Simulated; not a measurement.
# Ti3AlC2: the cost of one run

Program: an electronic-structure code through its Python package. Level of theory: DFT PBEsol, plane waves, PAW. These are calculated values, not measurements.

The COD entry's cell or inner coordinates are ideal or old and differ from later refinements, so a difference from it is no clean test against experiment.

### 1 The system

It takes space group P6_3/mmc (No. 194, hexagonal). Conventional cell: a = 3.072 Å, b = 3.072 Å, c = 18.730 Å, α = 90.00°, β = 90.00°, γ = 120.00°. Ti (site symmetry -3m) has 6 C at 2.21 Å as nearest neighbours. Ti (site symmetry 3m) is surrounded by 3 C at 2.09 Å. Al (site symmetry -6m2) is surrounded by 6 Ti at 2.88 Å and 6 Al at 3.07 Å. C (site symmetry 3m) is surrounded by 6 Ti at 2.09 to 2.21 Å.

The script holds or builds the structure itself.

### 2 Script

run_relax.py

```python
import dft as az
from ase import Atoms
from ase.data import atomic_numbers
from ase.io import write
import numpy as np
import spglib

XC = "PBEsol"
ECUT = 380
KGRID = (5, 5, 1)
FILLING = "gaussian"
SMEARING_WIDTH = 0.15
FORCE_TOL = 0.05

atoms = Atoms(
    ["Ti", "Ti", "Ti", "Ti", "Ti", "Ti", "Al", "Al", "C", "C", "C", "C"],
    scaled_positions=[
        [0.0, 0.0, 0.0],
        [0.0, 0.0, 0.5],
        [1 / 3, 2 / 3, 0.129],
        [2 / 3, 1 / 3, 0.629],
        [1 / 3, 2 / 3, 0.371],
        [2 / 3, 1 / 3, 0.871],
        [0.0, 0.0, 0.25],
        [0.0, 0.0, 0.75],
        [1 / 3, 2 / 3, 0.5701],
        [2 / 3, 1 / 3, 0.0701],
        [1 / 3, 2 / 3, 0.9299],
        [2 / 3, 1 / 3, 0.4299],
    ],
    cell=[
        [3.072, 0.0, 0.0],
        [-1.536, 2.66043, 0.0],
        [0.0, 0.0, 18.73],
    ],
    pbc=True,
)
cell = az.Crystal.from_ase(atoms)

calculation = cell.move(8, to=[0.359006, 0.685461, 0.5701]).calculation()
calculation = calculation.functional(XC).basis(ECUT)
calculation = calculation.kpoints(*KGRID)
calculation = calculation.occupations(FILLING, width=SMEARING_WIDTH).mixing("broyden", preconditioner="local_kerker")
calculation = calculation.scf(self_checks="high")
calculation = calculation.relax(force_tolerance=FORCE_TOL, max_steps=60, max_displacement=0.3)
steps = []


def collect(event):
    if event["event"] == "relax_step":
        steps.append(event["data"])


done = calculation.session().plan().execute(on_event=collect)
data = done.report
for s in steps:
    flag = "" if s["accepted"] else "  (rejected)"
    print("step %2d  E = %.5f eV  largest force component = %.4f eV/A%s" % (s["step"], s["lagrangian_ev"], s["allowed_force_max_ev_ang"], flag))

first, last = steps[0], steps[-1]
symbols = [site.symbol for site in done.lattice.sites]
print(f"energy gained {first['lagrangian_ev'] - last['lagrangian_ev']:.4f} eV in {len(steps) - 1} steps")

relaxed = Atoms(symbols, positions=[site.position_ang for site in done.lattice.sites], cell=done.lattice.cell_ang, pbc=True)
write("relaxed.cif", relaxed, format="cif")

fractions = [site.position_frac for site in done.lattice.sites]
numbers = [atomic_numbers[s] for s in symbols]
for tolerance in (1e-3, 1e-2, 1e-1):
    print(f"space group at {tolerance} A:", spglib.get_spacegroup((done.lattice.cell_ang, fractions, numbers), symprec=tolerance))

energy = data["free_energy_ev"]
print("Ti3AlC2: {:.6f} eV = {:.6f} Ry = {:.6f} Ha".format(energy, energy / 13.605693, energy / 27.211386))
print("Fermi level {:.4f} eV, {} k-points, {} symmetry operations".format(data["fermi_energy_ev"], data["n_kpoints"], data["n_symmetry_ops"]))

used = data["setup"]
print("cutoffs (eV):", used["ecut_ev"], used["ecutrho_ev"], " FFT grid:", used["fft_dense"])
print("cell volume {:.3f} A^3, {} symmetry operations".format(used["cell_volume_ang3"], used["n_sym_ops"]))
```

### 3 What the engine is handed

The package turns the script's settings into the engine's input:

```yaml
crystal:
  lattice:
    - [3.072, 0.0, 0.0]
    - [-1.536, 2.66043, 0.0]
    - [0.0, 0.0, 18.73]
  atoms:
    - { symbol: Ti, position: [0.0, 0.0, 0.0] }
    - { symbol: Ti, position: [0.0, 0.0, 0.5] }
    - { symbol: Ti, position: [0.3333333333333333, 0.6666666666666666, 0.129] }
    - { symbol: Ti, position: [0.6666666666666666, 0.3333333333333333, 0.629] }
    - { symbol: Ti, position: [0.3333333333333333, 0.6666666666666666, 0.371] }
    - { symbol: Ti, position: [0.6666666666666666, 0.3333333333333333, 0.871] }
    - { symbol: Al, position: [0.0, 0.0, 0.25] }
    - { symbol: Al, position: [0.0, 0.0, 0.75] }
    - { symbol: C, position: [0.359006, 0.685461, 0.5701] }
    - { symbol: C, position: [0.6666666666666666, 0.3333333333333333, 0.0701] }
    - { symbol: C, position: [0.3333333333333333, 0.6666666666666666, 0.9299000000000001] }
    - { symbol: C, position: [0.6666666666666666, 0.3333333333333333, 0.4299] }
basis:
  ecutwfc: 380.0
kpoints:
  mp_grid:
    grid: [5, 5, 1]
hamiltonian:
  xc: pbesol
scf:
  self_checks: high
  mixing:
    algorithm: broyden
    preconditioner: local_kerker
  occupations:
    method: gaussian
    width: 0.15
relax:
  f_tol: 0.05
  max_steps: 60
  max_displacement: 0.3
```

### 4 The run

On the command line:

```sh
> python run_relax.py
```

**Question.** How long does this script take on 1 thread of Arm Neoverse V2, shared host, and how much memory does it need?

About 41 s, with a peak of 0.5 GiB.
